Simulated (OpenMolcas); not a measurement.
**B2 (SMILES B#B): a chain of runs**

Aim: the energy (ROHF/pcseg-0), then the energy (CASSCF(8,8)/pcseg-0), then the energy (CASPT2(8,8)/pcseg-0), then a single-point energy, then a single-point energy (SC-NEVPT2(8,8)/pcseg-0), then the energy, then a single-point energy (MC-PDFT[tPBE](8,8)/pcseg-0) of B2. 

The results are computed with OpenMolcas 26.06.

1 further run of the same task is left out (set aside as unsound or not needed).

**Experimental background.**

Diboron, B₂: measured properties of the free molecule

The values refer to gaseous B₂ in its triplet ground state, X ³Σg⁻, and all are taken from reference works. The bond length is given as 1.59 Å [1] and, for the equilibrium distance, as 1.589 Å [2]; the two agree to within rounding. The rotational constant Bₑ, from electronic spectroscopy, is 1.212 cm⁻¹ [4]. With the mass of ¹¹B it corresponds to the same bond length, so it is best compared with a calculation for ¹¹B₂. The harmonic stretching wavenumber ωₑ is 1051.3 cm⁻¹, also from electronic spectroscopy [4], and appears elsewhere as 1051 cm⁻¹ [3]. Anharmonicity has been removed from it, so its counterpart is a computed harmonic wavenumber, not a computed fundamental.

The bond strength is known much less closely. A bond enthalpy of 290 kJ/mol is given for B₂ → 2 B [5], a rounded textbook figure. Two older values are a dissociation energy of 3.0 ± 0.5 eV [1], which is also about 290 kJ/mol, and a D₀ of 276 ± 21 kJ/mol [6]. The three agree within the stated uncertainties, which are too wide to discriminate between calculations of good quality.

Sources

[1] a printed reference work, on molecular orbitals and bonding in diatomic molecules
[2] a printed reference work, on semiempirical orbital calculations compared with observed diatomic molecules
[3] a printed reference work, on vibrational spectra of diatomic molecules
[4] a printed reference work, on spectroscopic constants of diatomic molecules
[5] a printed reference work, on molecular orbitals of second-row diatomic molecules
[6] a printed reference work, on spatial-energy parameters and molecular dissociation energies

This is context; the session makes no direct comparison.

## 1. The structure to begin with

The species is B2 (2 atoms), meant as a triplet with charge 0. SMILES: `B#B`. The B1–B2 distance was set to 2.108 Å, away from the relaxed value.

Bond lengths: B1–B2 2.108 Å.

## 2. A single-point energy at ROHF/pcseg-0 (run 1)

The input, step1.input:

```
* B2 Hartree-Fock
>>> EXPORT MOLCAS_PRINT=2

&GATEWAY
 BASLIB=$CurrDir
 COORD
 2
 angstrom
 B        0.000000       0.000000      -0.702580
 B        0.000000       0.000000       1.405120
 BASIS=pcseg-0
 GROUP=NoSym

&SEWARD

&SCF
 UHF
 SPIN=3
 PRORBITALS=1 1

&RASSCF
 FILEORB=$Project.UnaOrb
 SPIN=3
 NACTEL=2 0 0
 INACTIVE=4
 RAS2=2
 OUTORBITALS=Canonical
 ORBLISTING=Nothing
```

The basis set pcseg-0 is read from a file made from the Basis Set Exchange's data (not shown).

Launch:

```bash
$ export MOLCAS_MEM=1860
$ pymolcas step1.input > step1.log
```

Output:

```text
--- Start Module: gateway ---
[...]
--- Stop Module: gateway /rc=_RC_ALL_IS_WELL_ ---
[...]
      Basis functions           18
[...]
--- Start Module: scf ---
[...]
       Convergence after  20 Iterations
[...]
::    Total SCF energy                                -48.9631394903
[...]
      Total spin, S                                     1.0149085574
[...]
--- Stop Module: scf /rc=_RC_ALL_IS_WELL_ ---
--- Start Module: rasscf ---
[...]
      Number of active orbitals                  2
[...]
      Spin quantum number                      1.0
[...]
      Active orbitals                            2
[...]
      Number of CSFs                             1
[...]
      Number of root(s) required                 1
[...]
      Convergence after 10 iterations
[...]
      printout of CI-coefficients larger than  0.05 for root  1
      energy=     -48.955516
      conf/sym  11     Coeff  Weight
             1  uu   1.00000 1.00000
      Natural orbitals and occupation numbers for root  1
      sym 1:   1.000000   1.000000
      ************************************************************************************************************************
      *                                                    Final results                                                     *
[...]
::    RASSCF root number  1 Total energy:    -48.95551588
[...]
      Total electronic charge=   10.000000
      Total            charge=   -0.000000
[...]
      Dipole Moment (debye):
      Origin of the operator (angstrom)=    0.0000    0.0000    0.3513
                   X=  7.1707E-14               Y=  8.9891E-14               Z=  1.8258E-12           Total=  1.8294E-12
      Quadrupole Moment (debye*angstrom):
[...]
--- Stop Module: rasscf /rc=_RC_ALL_IS_WELL_ ---
[...]
```

Wall time 2.3 s (1 thread of Arm Neoverse V2, shared host); peak memory 0.36 GiB.

## 3. The energy at CASSCF(8,8)/pcseg-0 (run 2)

The input, step2.input:

```
&GATEWAY
BASLIB=$CurrDir
COORD
2
angstrom
B        0.000000       0.000000      -0.702580
B        0.000000       0.000000       1.405120
BASIS=pcseg-0
GROUP=NoSym
&SEWARD
&RASSCF
FILEORB=$CurrDir/step1.RasOrb
ALTER=1
1 2 10
SPIN=3
NACTEL=8 0 0
INACTIVE=1
RAS2=8
ORBLISTING=Nothing
```

The basis set pcseg-0 is read from a file made from the Basis Set Exchange's data (not shown).

Launch:

```bash
$ export MOLCAS_MEM=1860
$ pymolcas step2.input > step2.log
```

Output:

```text
--- Start Module: gateway ---
[...]
--- Stop Module: gateway /rc=_RC_ALL_IS_WELL_ ---
--- Start Module: seward ---
[...]
      Basis functions           18
--- Stop Module: seward /rc=_RC_ALL_IS_WELL_ ---
--- Start Module: rasscf ---
[...]
      Number of active orbitals                  8
[...]
      Spin quantum number                      1.0
[...]
      Active orbitals                            8
[...]
      Number of CSFs                          2352
[...]
      Number of root(s) required                 1
[...]
 ###    WARNING: Large orbital rotation.                                     ###
 ###############################################################################
      Molecular orbital   2 of symmetry 1 MO space 2  weight is    0.218680
[...]
 ###    WARNING: Large orbital rotation.                                     ###
 ###############################################################################
      Molecular orbital  10 of symmetry 1 MO space 3  weight is    0.177959
[...]
      Convergence after 11 iterations
[...]
      printout of CI-coefficients larger than  0.05 for root  1
      energy=     -49.023939
      conf/sym  11111111     Coeff  Weight
            17  2220uu00  -0.90651 0.82177
            22  222000uu  -0.18590 0.03456
            25  22ud0uu0  -0.13745 0.01889
            26  22udu00u  -0.13745 0.01889
            41  2202uu00   0.18101 0.03277
            46  220200uu   0.08201 0.00672
[...]
      Natural orbitals and occupation numbers for root  1
      sym 1:   1.999992   1.960672   1.805941   0.147474   0.939402   0.939402   0.103558   0.103558
      ************************************************************************************************************************
      *                                                    Final results                                                     *
[...]
::    RASSCF root number  1 Total energy:    -49.02393926
[...]
      Total electronic charge=   10.000000
      Total            charge=   -0.000000
[...]
      Dipole Moment (debye):
      Origin of the operator (angstrom)=    0.0000    0.0000    0.3513
                   X= -1.3286E-11               Y= -1.6256E-11               Z= -5.0592E-08           Total=  5.0592E-08
      Quadrupole Moment (debye*angstrom):
[...]
--- Stop Module: rasscf /rc=_RC_ALL_IS_WELL_ ---
[...]
```

Wall time 1.9 s (1 thread of Arm Neoverse V2, shared host); peak memory 0.36 GiB.

## 4. The energy at CASPT2(8,8)/pcseg-0 (run 3)

The input, step3.inp:

```
&GATEWAY
 BasLib=$CurrDir
 Coord
 2
 angstrom
 B        0.000000       0.000000      -0.702580
 B        0.000000       0.000000       1.405120
 Basis=pcseg-0
 Group=NoSym

&SEWARD

&RASSCF
 FileOrb=$CurrDir/step2.RasOrb
 Spin=3
 Nactel=8 0 0
 Inactive=1
 Ras2=8
 OrbListing=Nothing

&CASPT2
 IPEA=0.25
 Imaginary=0.1
 Frozen=2
```

Launch:

```bash
$ export MOLCAS_MEM=1860
$ pymolcas step3.inp > step3.log
```

Output:

```text
--- Start Module: gateway ---

                                              &GATEWAY

                       available to each process: 1.9 GB of memory, 1 thread

 Basis Set     1 Label: B.PCSEG-0
 Basis set is read from library:.
 basistype.tbl is not found

++    Symmetry information:
      ---------------------

                    Character Table for C1

                             E
                    a        1  x, y, xy, Rz, z, xz, Ry, yz, Rx, I
--

++    Basis set information:
      ----------------------

      Basis set label: B.PCSEG-0.........

      Electronic valence basis set:
      ------------------
      Associated Effective Charge   5.000000 au
      Associated Actual Charge      5.000000 au
      Nuclear Model: Point charge

      Shell  nPrim  nBasis  Cartesian Spherical Contaminant
         s       6       3        X
         p       3       2        X
--

++    Molecular structure info:
      -------------------------

                    ************************************************
                    **** Cartesian Coordinates / bohr, angstrom ****
[... 56 lines left out ...]
      Nuclear repulsion energy =    6.27671408
[... 78 lines left out ...]
      Convergence after  6 iterations
[... 10 lines left out ...]
      printout of CI-coefficients larger than  0.05 for root  1
[... 1 line left out ...]
      conf/sym  11111111     Coeff  Weight
[... 10 lines left out ...]
      *                                                    Final results                                                     *
[... 6 lines left out ...]
      RASSCF energy for state  1                    -49.02393925
[... 12 lines left out ...]
::    RASSCF root number  1 Total energy:    -49.02393925
[... 29 lines left out ...]
      Dipole Moment (debye):
[... 11 lines left out ...]
      Mulliken spin population analysis for root number:  1
      ---------------------------------------------------

++    Molecular charges:
      ------------------

      Mulliken spin population per centre
      ---------------------------

                B1      B2
      Total    1.0000  1.0000

      Total electronic spin=    2.000000
--

      Average orbitals are written to the RASORB file
      Natural orbitals for root   1 are written to the RASORB.1 file
      Spin density orbitals for root   1 are written to the SPDORB.1 file

--- Stop Module: rasscf /rc=_RC_ALL_IS_WELL_ ---

--- Start Module: caspt2 ---

                                              &CASPT2

                       available to each process: 1.9 GB of memory, 1 thread

 ###############################################################################
 ###    WARNING: User changed nr of frozen orbitals.                         ###
 ###############################################################################
 ###############################################################################
 ###    ERROR: Too many frozen orbitals!                                     ###
 ###############################################################################
--- Stop Module: caspt2 /rc=_RC_INPUT_ERROR_ ---

.####################.
.# User input error #.
.####################.

    Timing: Wall=1.48 User=1.16 System=0.31
```

It took 1.7 s on 1 thread of Arm Neoverse V2, shared host; peak memory 0.37 GiB.

The job stopped with an error part of the way.

[end of part 1 of 2]
